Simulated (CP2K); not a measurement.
# Cl2 (chlorine) at PBE/aug-cc-pVTZ

What is the energy change on altering one bond length of Cl2 (chlorine) at PBE/aug-cc-pVTZ? 

The results are computed with CP2K 2026.2.

**What is known from experiment.**

Molecular chlorine, $\mathrm{Cl_2}$: measured properties

Chlorine is a diatomic gas under ordinary conditions. The values below are compiled ones from reference works and describe the gaseous molecule.

Spectroscopy gives an equilibrium bond length of $0.1989\ \mathrm{nm}$ [7]. Another compilation has $1.99\ \text{Å}$ [2], and an old value from band spectra is $1.98\ \text{Å}$ [8]. The harmonic constant of the stretching vibration is listed as $559.7\ \mathrm{cm^{-1}}$ [2]. An older spectroscopic value of $564.9\ \mathrm{cm^{-1}}$ [7] is doubtful, since it lies above the usual harmonic constant of about $560\ \mathrm{cm^{-1}}$, and the observed fundamental is lower still.

The spectroscopic dissociation energy $D_0$ is $2.481\ \mathrm{eV}$ [7]. The bond dissociation energy at $298\ \mathrm{K}$, from thermochemical data, is $58.2\ \mathrm{kcal/mol}$ [5], or about $2.5\ \mathrm{eV}$; the same figure is also tabulated simply as the bond energy [6]. The value at $298\ \mathrm{K}$ is expected to exceed $D_0$ by about $0.04\ \mathrm{eV}$, because it includes the thermal enthalpy of the atoms and the molecule. A static calculation without spin-orbit coupling should give a well deeper than $D_0$ by roughly $0.1\ \mathrm{eV}$, about one third of it from zero-point energy and the rest from the spin-orbit lowering of the two free atoms.

The first ionization energy is given as $11.48 \pm 0.01\ \mathrm{eV}$ [1] and as $11.50\ \mathrm{eV}$ [2]. For the electron affinity there are two older values, $2.44\ \mathrm{eV}$ [13] and $2.5\ \mathrm{eV}$ [12]. Both are close to the accepted adiabatic affinity of about $2.4\ \mathrm{eV}$; the vertical affinity is much smaller, as the bond lengthens considerably in the anion.

The mean polarizability volume is $4.50\ \text{Å}^3$ from molar refraction [11]. Other compiled values are $4.6 \times 10^{-30}\ \mathrm{m^3}$ [10] and an older $46.1 \times 10^{-25}\ \mathrm{cm^3}$ [9], which agree with each other at about $4.6\ \text{Å}^3$.

The molar heat capacity of the gas at constant pressure is $34.13\ \mathrm{J\,K^{-1}\,mol^{-1}}$ at $288.15\ \mathrm{K}$ and $1\ \mathrm{atm}$ [4]. At constant volume it is $6.01\ \mathrm{cal\,K^{-1}\,mol^{-1}}$ at room temperature [3], slightly below the usual value of roughly $6.1$ in the same unit.

Sources

[1] a printed reference work, on ionization potentials of molecular species
[2] a printed reference work, on atomic polarizabilities and spectroscopic constants of diatomic molecules
[3] a printed reference work, on kinetic theory and specific heats of gases
[4] a printed reference work, on heat capacities of gases and energy equipartition
[5] a printed reference work, on bond dissociation energies of gaseous molecules
[6] a printed reference work, on lone pairs, electronegativity and diatomic bond energies
[7] a printed reference work, on molecular spectroscopy data for small molecules
[8] a printed reference work, on interatomic potentials and constants of diatomic molecules
[9] a printed reference work, on high-pressure gas chromatography with supercritical mobile phases
[10] a printed reference work, on induced dipole interactions and molecular polarizabilities
[11] a printed reference work, on dipole moments and polarizabilities of small molecules
[12] a printed reference work, on ionization and excitation processes in gas plasmas
[13] a printed reference work, on molecular dipole moments, polarizabilities and electron affinities

The runs below aren't set against these values.

**1. The system as given**

Cl2: 2 atoms, total charge 0, spin state singlet. As SMILES, `ClCl`. The shape is that of a PBE0-D4/def2-TZVP optimisation.

Bond lengths: Cl1–Cl2 1.982 Å.

**2. A single-point energy at PBE/aug-cc-pVTZ**

qs.inp

```
&GLOBAL
  PROJECT_NAME qs
  RUN_TYPE ENERGY
  PRINT_LEVEL MEDIUM
&END GLOBAL

&FORCE_EVAL
  METHOD QS
  &DFT
    BASIS_SET_FILE_NAME ./aug_cc_pvtz.basis
    POTENTIAL_FILE_NAME POTENTIAL
    CHARGE 0
    MULTIPLICITY 1
    &QS
      METHOD GAPW
      EPS_DEFAULT 1.0E-10
    &END QS
    &MGRID
      CUTOFF 280
      REL_CUTOFF 50
      NGRIDS 4
    &END MGRID
    &POISSON
      PERIODIC NONE
      POISSON_SOLVER WAVELET
    &END POISSON
    &SCF
      SCF_GUESS ATOMIC
      EPS_SCF 1.0E-06
      MAX_SCF 50
      &OT ON
        MINIMIZER DIIS
        PRECONDITIONER FULL_ALL
      &END OT
      &OUTER_SCF
        EPS_SCF 1.0E-06
        MAX_SCF 10
      &END OUTER_SCF
    &END SCF
    &XC
      &XC_FUNCTIONAL
        &GGA_X_PBE
        &END GGA_X_PBE
        &GGA_C_PBE
        &END GGA_C_PBE
      &END XC_FUNCTIONAL
    &END XC
    &PRINT
      &MOMENTS
        PERIODIC F
        REFERENCE COM
        MAX_MOMENT 1
      &END MOMENTS
      &MO_CUBES
        NLUMO 1
        NHOMO -1
        WRITE_CUBE F
      &END MO_CUBES
      &LOWDIN ON
      &END LOWDIN
      &HIRSHFELD OFF
      &END HIRSHFELD
    &END PRINT
  &END DFT
  &SUBSYS
    &CELL
      ABC [angstrom] 13.3 13.3 13.3
      PERIODIC NONE
    &END CELL
    &COORD
      SCALED T
      Cl   0.56358571   0.47882707   0.53260150
      Cl   0.43641429   0.52117293   0.46739850
    &END COORD
    &KIND Cl
      BASIS_SET aug-cc-pVTZ
      POTENTIAL ALL
      LEBEDEV_GRID 194
      RADIAL_GRID 100
    &END KIND
  &END SUBSYS
&END FORCE_EVAL
```

On the command line:

```console
$ OMP_NUM_THREADS=1 cp2k.psmp -i qs.inp > qs.out 2>&1
```

Log:

```text
CP2K| version string:                                       CP2K version 2026.2
[...]
 GLOBAL| Method name                                                        CP2K
[...]
 GLOBAL| Run type                                                         ENERGY
[...]
 DFT| Spin restricted Kohn-Sham (RKS) calculation                            RKS
 DFT| Multiplicity                                                             1
[...]
 DFT| Charge                                                                   0
[...]
 FUNCTIONAL| GGA_X_PBE:
[...]
 FUNCTIONAL| GGA_C_PBE:
[...]
 QS| Method:                                                                GAPW
[...]
 QS| Density cutoff [a.u.]:                                                140.0
[...]
 QS| Relative density cutoff [a.u.]:                                        25.0
[...]
                             - Atoms:                                          2
[...]
                             - Spherical basis functions:                    100
[...]
 Number of electrons:                                                         34
[...]
     1 OT DIIS     0.15E+00    3.3     0.65743385      -854.8969852630 -8.55E+02
[...]
    12 OT DIIS     0.15E+00    2.9     0.00000089      -920.0341844013 -1.01E-09
  *** SCF run converged in    12 steps ***
[...]
  Overlap energy of the core charge distribution:               0.00000000802693
  Self energy of the core charge distribution:               -397.68485279341849
  Core Hamiltonian energy:                                   -531.10082423304209
  Hartree energy:                                              66.01300151424687
  Exchange-correlation energy:                                 -8.49280282249868
[...]
                     Mulliken Population Analysis
 #  Atom  Element  Kind  Atomic population                           Net charge
       1     Cl       1         16.999998                              0.000002
       2     Cl       1         17.000002                             -0.000002
 # Total charge                             34.000000                  0.000000
[...]
  Dipole moment [Debye]
    X=  0.2546686E-04 Y= -0.2551218E-05 Z=  0.1156255E-04  Total=      0.0000281
[...]
 WARNING : did not converge in ot_eigensolver
 number of iterations          299  exceeded maximum
 current gradient / target gradient   4.2924887452044053E-005  /    1.0000000000000001E-005
[...]
 HOMO - LUMO gap [eV] :    3.121492
 ENERGY| Total FORCE_EVAL ( QS ) energy [hartree]           -920.034184401304401
[...]
```

It took 3.1 min on 1 thread of Arm Neoverse V1, shared host; peak memory 0.97 GiB.

**3. The distorted shape at the same level**

mol.inp

```
&GLOBAL
   PROJECT_NAME mol
   RUN_TYPE ENERGY
   PRINT_LEVEL MEDIUM
&END GLOBAL
&FORCE_EVAL
   METHOD QUICKSTEP
   &DFT
      BASIS_SET_FILE_NAME ./aug_cc_pvtz.basis
      POTENTIAL_FILE_NAME POTENTIAL
      &QS
         METHOD GAPW
         EPS_DEFAULT 1.0E-10
      &END QS
      &MGRID
         CUTOFF 280
         REL_CUTOFF 50
         NGRIDS 4
      &END MGRID
      ! isolated system
      &POISSON
         PERIODIC NONE
         POISSON_SOLVER WAVELET
      &END POISSON
      ! SCF settings
      &SCF
         SCF_GUESS ATOMIC
         EPS_SCF 1.0E-07
         MAX_SCF 150
         ADDED_MOS 3
         &DIAGONALIZATION
            ALGORITHM STANDARD
         &END DIAGONALIZATION
         &MIXING
            METHOD PULAY_MIXING
            ALPHA 0.2
            NBUFFER 8
         &END MIXING
      &END SCF
      ! functional
      &XC
         &XC_FUNCTIONAL
            &GGA_X_PBE
            &END GGA_X_PBE
            &GGA_C_PBE
            &END GGA_C_PBE
         &END XC_FUNCTIONAL
      &END XC
      &PRINT
         &MOMENTS
            PERIODIC F
            REFERENCE COM
            MAX_MOMENT 1
         &END MOMENTS
         &MO ON
            ENERGIES T
            OCCUPATION_NUMBERS T
            NDIGITS 6
            &EACH
               QS_SCF 0
            &END EACH
            ADD_LAST NUMERIC
         &END MO
         &LOWDIN ON
         &END LOWDIN
         &HIRSHFELD OFF
         &END HIRSHFELD
      &END PRINT
   &END DFT
   ! atoms, cell and kinds
   &SUBSYS
      ! box in angstrom
      &CELL
         ABC 13.5 13.5 13.5
         PERIODIC NONE
      &END CELL
      &COORD
         Cl     1.099410    -0.366084     0.563687
         Cl    -0.845690     0.281600    -0.433600
      &END COORD
      &TOPOLOGY
         &CENTER_COORDINATES
         &END CENTER_COORDINATES
      &END TOPOLOGY
      &KIND Cl
         BASIS_SET aug-cc-pVTZ
         POTENTIAL ALL
         LEBEDEV_GRID 194
         RADIAL_GRID 100
      &END KIND
   &END SUBSYS
&END FORCE_EVAL
```

On the command line:

```console
$ OMP_NUM_THREADS=1 cp2k.psmp -i mol.inp -o mol.out
```

Log:

```text
CP2K| version string:                                       CP2K version 2026.2
[...]
 GLOBAL| Method name                                                        CP2K
[...]
 GLOBAL| Run type                                                         ENERGY
[...]
 DFT| Spin restricted Kohn-Sham (RKS) calculation                            RKS
 DFT| Multiplicity                                                             1
[...]
 DFT| Charge                                                                   0
[...]
 FUNCTIONAL| GGA_X_PBE:
[...]
 FUNCTIONAL| GGA_C_PBE:
[...]
 QS| Method:                                                                GAPW
[...]
 QS| Density cutoff [a.u.]:                                                140.0
[...]
 QS| Relative density cutoff [a.u.]:                                        25.0
[...]
                             - Atoms:                                          2
[...]
                             - Spherical basis functions:                    100
[...]
 Number of electrons:                                                         34
[...]
     1 NoMix/Diag. 0.20E+00    3.3     0.68191242      -920.0493774538 -9.20E+02
[...]
    25 Pulay/Diag. 0.20E+00    3.1     0.00000006      -920.0190094907 -6.59E-09
  *** SCF run converged in    25 steps ***
[...]
  Overlap energy of the core charge distribution:               0.00000000000728
  Self energy of the core charge distribution:               -397.68485279341849
  Core Hamiltonian energy:                                   -531.29015964173027
  Hartree energy:                                              66.17380745981387
  Exchange-correlation energy:                                 -8.41169224489299
[...]
                     Mulliken Population Analysis
 #  Atom  Element  Kind  Atomic population                           Net charge
       1     Cl       1         17.000000                              0.000000
       2     Cl       1         17.000000                             -0.000000
 # Total charge                             34.000000                 -0.000000
[...]
  Dipole moment [Debye]
    X=  0.9604700E-08 Y= -0.8306289E-08 Z=  0.6673779E-08  Total=      0.0000000
 ENERGY| Total FORCE_EVAL ( QS ) energy [hartree]           -920.019009490682947
[...]
```

It took 77 s on 1 thread of Arm Neoverse V1, shared host; peak memory 1.7 GiB.

**4. What came out**

At PBE/aug-cc-pVTZ:

```
                                                           quantity          value
                                          first shape: total energy  -920.03418 Eh
                                         first shape: dipole moment         0.00 D
                                           first shape: HOMO energy       -7.30 eV
                                           first shape: LUMO energy       -4.18 eV
                                         first shape: HOMO–LUMO gap        3.12 eV
                                      distorted shape: total energy  -920.01901 Eh
                                     distorted shape: dipole moment         0.00 D
                                       distorted shape: HOMO energy       -7.83 eV
                                       distorted shape: LUMO energy       -6.22 eV
                                     distorted shape: HOMO–LUMO gap        1.61 eV
energy change with the Cl1–Cl2 bond stretched from 1.982 to 2.280 Å       0.413 eV
```

What this shows: With the Cl1–Cl2 bond stretched from 1.982 to 2.280 Å the energy rises by 0.41 eV (9.5 kcal/mol). The first shape isn't relaxed at this level, so the change isn't measured from a minimum.
